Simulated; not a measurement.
# C2F4 (SMILES FC(F)=C(F)F) at B3LYP/6-31G(d) (spherical functions)

What is the vertical singlet–triplet gap of C2F4 at B3LYP/6-31G* (spherical functions)? 

The results are computed with an electronic-structure code.

41 further runs of the same task are left out: 41 set aside as unsound or not needed.

**What is known from experiment.**

Tetrafluoroethylene, C₂F₄: measured energies and geometry of the free molecule

These values for gaseous C₂F₄ come from reference works. Dissociative photoionization gives 0 K onsets of 13.717 ± 0.007 eV for CF₃⁺ + CF, 13.740 ± 0.01 eV for CF⁺ + CF₃ and 14.16 ± 0.04 eV for CF₂⁺ + CF₂ [1]. The first two channels differ only in which fragment carries the charge, so their separation of 0.023 eV is the difference between the ionization energies of CF and CF₃. The 0 K onset for CF⁺ + CF₂ + F is 17.39 ± 0.06 eV [1]. It lies 3.65 eV above that for CF⁺ + CF₃, which corresponds to the energy needed to remove F from CF₃. Loss of F from excited states, giving C₂F₃⁺, sets in at 15.88 ± 0.03 eV [1]; this onset is better taken as an upper limit to the ground-state reaction energy than as that energy itself.

The first ionization potential is 10.12 eV [2], close to the well-known adiabatic value. A vertical energy calculated at the neutral geometry lies higher, because the C=C bond lengthens on ionization.

The C–F bond length from gas electron diffraction is 1.319 Å [5]. The F–C–F angle is given as 112.4° [4] and as 114° [3]; the latter is an older, rounded value, and the former is preferred.

The compiled formation enthalpies are doubtful. They are −155.5 kcal/mol at 298.15 K and −154.68 kcal/mol at 0 K [7], and −650.6 kJ/mol [6], which is the 298.15 K value in other units and not independent support. All are old and not negative enough: the usual room-temperature value is now about −675 kJ/mol.

Sources

[1] a printed reference work, on dissociative photoionization thermochemistry of fluorinated ethenes
[2] a printed reference work, on ionization potentials of molecular species
[3] a printed reference work, on bond angles and electron pair repulsion in molecules
[4] a printed reference work, on molecular geometry and bond angles from electron pair domains
[5] a printed reference work, on gas-phase molecular structures of organic and organometallic molecules
[6] a printed reference work, on thermochemistry of gases and solids in plasma processing
[7] a printed reference work, on thermochemical properties of small carbon compounds

The runs below aren't set against these values.

**1. The structure to begin with**

The species is C2F4 (6 atoms), meant as a singlet with charge 0. SMILES: `FC(F)=C(F)F`. Geometry: relaxed at PBE0-D4/def2-TZVP.

Bond lengths: F1–C2 1.310 Å, C2–F3 1.310 Å, C2–C4 1.320 Å, C4–F5 1.310 Å, C4–F6 1.310 Å. Angles: F1–C2–F3 113.3°, F1–C2–C4 123.4°, F3–C2–C4 123.4°, C2–C4–F5 123.4°, C2–C4–F6 123.4°, F5–C4–F6 113.3°.

**2. The energy at B3LYP/6-31G(d) (spherical functions)**

Contents of job.yaml:

```yaml
crystal:
  periodic: [false, false, false]
  atoms:
    - {symbol: F, position_ang: [1.169200, -1.134500, -0.708000]}
    - {symbol: C, position_ang: [0.202500, -0.640200, 0.025700]}
    - {symbol: F, position_ang: [-0.337500, -1.520600, 0.832300]}
    - {symbol: C, position_ang: [-0.188400, 0.618800, -0.041100]}
    - {symbol: F, position_ang: [0.351500, 1.499300, -0.847600]}
    - {symbol: F, position_ang: [-1.155200, 1.113100, 0.692600]}
basis:
  gaussian:
    orbitals: 6-31G_st_-spherical.json
hamiltonian:
  xc: {name: B3LYP}
accuracy: high
output: {orbitals: {seedname: orbitals}}
```

The basis set 6-31G* is read from a file made from the Basis Set Exchange's data (not shown).

The run is started by

```console
dft run job.yaml --threads 1 --pin off --max-ram 3480MiB --events-out events.jsonl --progress --plain --runs-dir runs
```

What it wrote:

```text
Warning: RAYON_NUM_THREADS=1 ignored (pool sized by the plan → 1); use --threads N
Functional definition: B3LYP
  name "B3LYP"
  parameter a0 = 0.2
  parameter ax = 0.72
  parameter ac = 0.81
  exchange = (1 - a0 - ax)*slater_x + ax*b88_x + a0*exact_x
  correlation = (1 - ac)*vwn_rpa_c + ac*lyp_c
1875 factors; integrals over basis functions are off by at most 3.1e-9 eV
mean field evaluation 1: about -12937.2153 eV, gradient 3.3e1 eV
mean field evaluation 2: about -12936.5074 eV, gradient 4.0e1 eV
mean field evaluation 4: about -12938.6524 eV, gradient 6.2e-1 eV
mean field evaluation 8: about -12938.8480 eV, gradient 5.7e-3 eV
mean field evaluation 16: about -12938.8480 eV, gradient 4.0e-6 eV
mean field -12938.84795459 eV, -475.4938920652 hartree, gradient 1.8e-8 eV, S^2 0.000000; 0 other end points of the search recorded, 0 dependent functions left out
reference -12938.84797639 eV, -475.4938928662 hartree; 24, 24 occupied and 60, 60 virtual orbitals, 1875 factors
Total energy: -12938.84797639 eV, -475.4938928662 hartree
```

It took 6.3 s on 1 thread of Arm Neoverse V1, shared host; peak memory 0.27 GiB.

**3. The triplet**

Contents of input.yaml:

```yaml
crystal:
  periodic: [false, false, false]
  atoms:
    - symbol: F
      position_ang: [1.169200, -1.134500, -0.708000]
    - symbol: C
      position_ang: [0.202500, -0.640200, 0.025700]
    - symbol: F
      position_ang: [-0.337500, -1.520600, 0.832300]
    - symbol: C
      position_ang: [-0.188400, 0.618800, -0.041100]
    - symbol: F
      position_ang: [0.351500, 1.499300, -0.847600]
    - symbol: F
      position_ang: [-1.155200, 1.113100, 0.692600]
basis:
  gaussian:
    orbitals: 6-31G_st_-spherical.json
total_charge: 0
magnetization:
  spin_polarized: true
  initial_magnetization: 2
hamiltonian:
  xc: {name: B3LYP}
accuracy: high
output: {orbitals: {seedname: orbitals}}
```

The basis set 6-31G* is read from a file made from the Basis Set Exchange's data (not shown).

The run is started by

```console
dft run input.yaml --threads 1 --pin off --max-ram 3480MiB --events-out events.jsonl --progress --plain --runs-dir runs
```

What it wrote:

```text
Warning: RAYON_NUM_THREADS=1 ignored (pool sized by the plan → 1); use --threads N
Functional definition: B3LYP
  name "B3LYP"
  parameter a0 = 0.2
  parameter ax = 0.72
  parameter ac = 0.81
  exchange = (1 - a0 - ax)*slater_x + ax*b88_x + a0*exact_x
  correlation = (1 - ac)*vwn_rpa_c + ac*lyp_c
1875 factors; integrals over basis functions are off by at most 3.1e-9 eV
mean field evaluation 1: about -12932.7116 eV, gradient 2.0e1 eV
mean field evaluation 2: about -12932.6363 eV, gradient 2.1e1 eV
mean field evaluation 4: about -12933.8551 eV, gradient 6.5e-1 eV
mean field evaluation 8: about -12934.0651 eV, gradient 2.3e-2 eV
mean field evaluation 16: about -12934.0651 eV, gradient 2.2e-5 eV
mean field -12934.06508301 eV, -475.3181247763 hartree, gradient 3.7e-8 eV, S^2 2.005235; 0 other end points of the search recorded, 0 dependent functions left out
reference -12934.06510514 eV, -475.3181255897 hartree; 25, 23 occupied and 59, 61 virtual orbitals, 1875 factors
Total energy: -12934.06510514 eV, -475.3181255897 hartree
```

Run time: 12 s. Hardware: 1 thread of Arm Neoverse V1, shared host; peak memory 0.39 GiB.

**4. Outcome**

Level: B3LYP/6-31G* (spherical functions).

| quantity | value |
| --- | --- |
| singlet: total energy | -475.49389 Eh |
| singlet: HOMO energy | -6.78 eV |
| singlet: LUMO energy | 1.03 eV |
| singlet: HOMO–LUMO gap | 7.81 eV |
| triplet: total energy | -475.31813 Eh |
| triplet: HOMO energy (highest over α and β) | -1.97 eV |
| triplet: ⟨S²⟩ | 2.005 |
| vertical energy of the triplet above the singlet | 4.783 eV |

What this shows: At this shape the triplet lies 4.78 eV (110 kcal/mol) above the singlet.
